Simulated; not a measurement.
# SiCl4 (silicon tetrachloride) at HSE06/cc-pVDZ

What is the vertical ionisation energy of SiCl4 (silicon tetrachloride) at HSE06/cc-pVDZ? 

The calculation is run with an electronic-structure code.

43 further runs of the same task are left out: 3 that didn't finish, 40 set aside as unsound or not needed.

**Experimental background.**

Silicon tetrachloride is a tetrahedral molecule, described here mainly in the gas phase by values compiled in reference works, which serve for orientation rather than as fine tests. The Si–Cl bond length is 202.0 pm [5].

Photoelectron spectroscopy of the valence shell gives an adiabatic ionisation energy of 11.79 ± 0.01 eV for the 1t₁ orbital [1]. The vertical value for the same orbital is 12.12 ± 0.02 eV [1], which is 0.33 eV higher, so the two should not be interchanged in a comparison. Further vertical energies include 13.03 ± 0.03 eV for 3t₂, 15.27 ± 0.01 eV for 2t₂ and 18.10 ± 0.02 eV for 2a₁ [1].

In the core region, the Si 2p binding energy of the gas is 110.3 eV, also from photoelectron spectroscopy [7]. Spin–orbit coupling, absent from a scalar-relativistic calculation, places 2p₃/₂ roughly 0.2 eV below the weighted mean of the Si 2p level and 2p₁/₂ roughly 0.4 eV above it.

The compiled vibrational frequencies, which probably come from Raman spectra of the liquid, are 150 cm⁻¹ for the doubly degenerate bend, 221 cm⁻¹ for the triply degenerate bend and 424 cm⁻¹ for the symmetric stretch [8]. For the triply degenerate stretch the same compilation gives 608 cm⁻¹ [8], an older value that is low beside the usual gas-phase one near 620 cm⁻¹.

The enthalpy of formation of the gas from the elements is tabulated as −657.0 kJ/mol [2] and as −662.75 kJ/mol [3], a difference of 5.75 kJ/mol. An older compiled value at 298.15 K, −150 ± 1 kcal/mol [4], is about 30 to 35 kJ/mol less negative than these, well outside its stated uncertainty, and is doubtful.

The tabulated mean Si–Cl bond energy is 381 kJ/mol [6], which is low beside the mean of roughly 400 kJ/mol that follows from the first two formation enthalpies above. It is also well below the energy needed to remove the first chlorine atom from SiCl₄ and is not to be compared with a calculated first dissociation energy.

Sources

[1] a printed reference work, on photoelectron ionization energies of small inorganic molecules
[2] a printed reference work, on standard thermodynamic data of inorganic and organic substances
[3] a printed reference work, on thermochemical and exergy tables of inorganic chemicals
[4] a printed reference work, on thermodynamic tables of gaseous halides and elements
[5] a printed reference work, on bond lengths and angles of period 3 molecules
[6] a printed reference work, on properties and production of silicon halides
[7] a printed reference work, on core-level binding energies from photoelectron spectroscopy
[8] a printed reference work, on molecular constants of gaseous chlorine compounds

The runs below aren't set against these values.

## (1) The structure to begin with

SiCl4: 5 atoms, total charge 0, spin state singlet. SMILES: `Cl[Si](Cl)(Cl)Cl`. Geometry: relaxed at PBE0-D4/def2-TZVP.

Bond lengths: Cl1–Si2 2.021 Å, Si2–Cl3 2.022 Å, Si2–Cl4 2.022 Å, Si2–Cl5 2.021 Å. Angles: Cl1–Si2–Cl3 109.5°, Cl1–Si2–Cl4 109.5°, Cl1–Si2–Cl5 109.5°, Cl3–Si2–Cl4 109.5°, Cl3–Si2–Cl5 109.5°, Cl4–Si2–Cl5 109.5°.

## (2) The energy at HSE06/cc-pVDZ

input.yaml

```yaml
basis:
  gaussian:
    orbitals: cc-pVDZ
crystal:
  periodic: [false, false, false]
  atoms:
    - {symbol: Cl, position_ang: [-0.962600, -0.087600, 1.762300]}
    - {symbol: Si, position_ang: [0.010000, -0.014700, -0.008300]}
    - {symbol: Cl, position_ang: [1.655400, -1.185900, 0.078100]}
    - {symbol: Cl, position_ang: [-1.212100, -0.676900, -1.476100]}
    - {symbol: Cl, position_ang: [0.559300, 1.891400, -0.397500]}
output: {orbitals: {seedname: orbitals}}
hamiltonian:
  xc: {name: HSE06}
accuracy: high
total_charge: 0
```

Command:

```bash
dft run input.yaml --threads 1 --pin off --max-ram 3480MiB --events-out events.jsonl --progress --plain --runs-dir runs
```

Output:

```text
Warning: RAYON_NUM_THREADS=1 ignored (pool sized by the plan → 1); use --threads N
Functional definition: HSE06
  name "HSE06"
  parameter a = 0.25
  parameter omega = 0.11/bohr
  exchange = pbe_x - a*pbe_x_sr(omega) + a*exact_x_sr(omega)
  correlation = pbe_c
2011 factors; integrals over basis functions are off by at most 3.0e-9 eV
99 factors; integrals over basis functions are off by at most 1.3e-9 eV
mean field evaluation 1: about -57952.5974 eV, gradient 1.6e1 eV
mean field evaluation 2: about -57952.4943 eV, gradient 1.7e1 eV
mean field evaluation 4: about -57953.2517 eV, gradient 1.2e-1 eV
mean field evaluation 8: about -57953.4362 eV, gradient 1.3e-2 eV
mean field evaluation 16: about -57953.4362 eV, gradient 8.5e-7 eV
mean field -57953.43620641 eV, -2129.7494983356 hartree, gradient 3.7e-8 eV, S^2 0.000000; 0 other end points of the search recorded, 0 dependent functions left out
reference -57953.43620921 eV, -2129.7494984385 hartree; 41, 41 occupied and 49, 49 virtual orbitals, 2011 factors
Total energy: -57953.43620921 eV, -2129.7494984385 hartree
```

Wall time 6.9 s (1 thread of Intel Xeon 6975P-C (Granite Rapids), shared host); peak memory 0.41 GiB.

## (3) The doublet cation, same level

molecule.yaml

```yaml
crystal:
  periodic: [false, false, false]
  atoms:
    - symbol: Cl
      position_ang: [-0.962600, -0.087600, 1.762300]
    - symbol: Si
      position_ang: [0.010000, -0.014700, -0.008300]
    - symbol: Cl
      position_ang: [1.655400, -1.185900, 0.078100]
    - symbol: Cl
      position_ang: [-1.212100, -0.676900, -1.476100]
    - symbol: Cl
      position_ang: [0.559300, 1.891400, -0.397500]
basis:
  gaussian: {orbitals: cc-pVDZ}
total_charge: 1
magnetization: {spin_polarized: true, initial_magnetization: 1}
hamiltonian: {xc: hse06}
accuracy: high
output: {orbitals: {seedname: orbitals}}
```

Command:

```bash
dft run molecule.yaml --threads 1 --pin off --max-ram 3480MiB --events-out events.jsonl --progress --plain --runs-dir runs
```

Output, cut to the lines that bear on the results:

```text
Warning: RAYON_NUM_THREADS=1 ignored (pool sized by the plan → 1); use --threads N
[... 2 set-up lines as earlier in the session ...]
[...]
2010 factors; integrals over basis functions are off by at most 3.0e-9 eV
99 factors; integrals over basis functions are off by at most 1.3e-9 eV
[...]
mean field -57941.94205669 eV, -2129.3270961244 hartree, gradient 2.3e-8 eV, S^2 0.754208; 10 other end points of the search recorded, 0 dependent functions left out
reference -57941.94205944 eV, -2129.3270962253 hartree; 41, 40 occupied and 49, 50 virtual orbitals, 2010 factors
Total energy: -57941.94205944 eV, -2129.3270962253 hartree
```

Run time: 55 s. Hardware: 1 thread of Intel Xeon 6975P-C (Granite Rapids), shared host; peak memory 0.88 GiB.

## (4) What came out

Level: HSE06/cc-pVDZ.

| quantity | value |
| --- | --- |
| singlet SiCl4: total energy | -2129.74950 Eh |
| singlet SiCl4: HOMO energy | -9.11 eV |
| singlet SiCl4: LUMO energy | -0.91 eV |
| singlet SiCl4: HOMO–LUMO gap | 8.20 eV |
| doublet cation: total energy | -2129.32710 Eh |
| doublet cation: HOMO energy (highest over α and β) | -14.55 eV |
| doublet cation: LUMO energy (lowest over α and β) | -13.87 eV |
| doublet cation: ⟨S²⟩ | 0.754 |
| vertical ionisation energy (to the doublet cation) | 11.494 eV |

Removing an electron at fixed nuclei costs 11.49 eV (1109 kJ/mol). The negative HOMO energy of the first species, 9.11 eV, lies 2.38 eV below that difference.
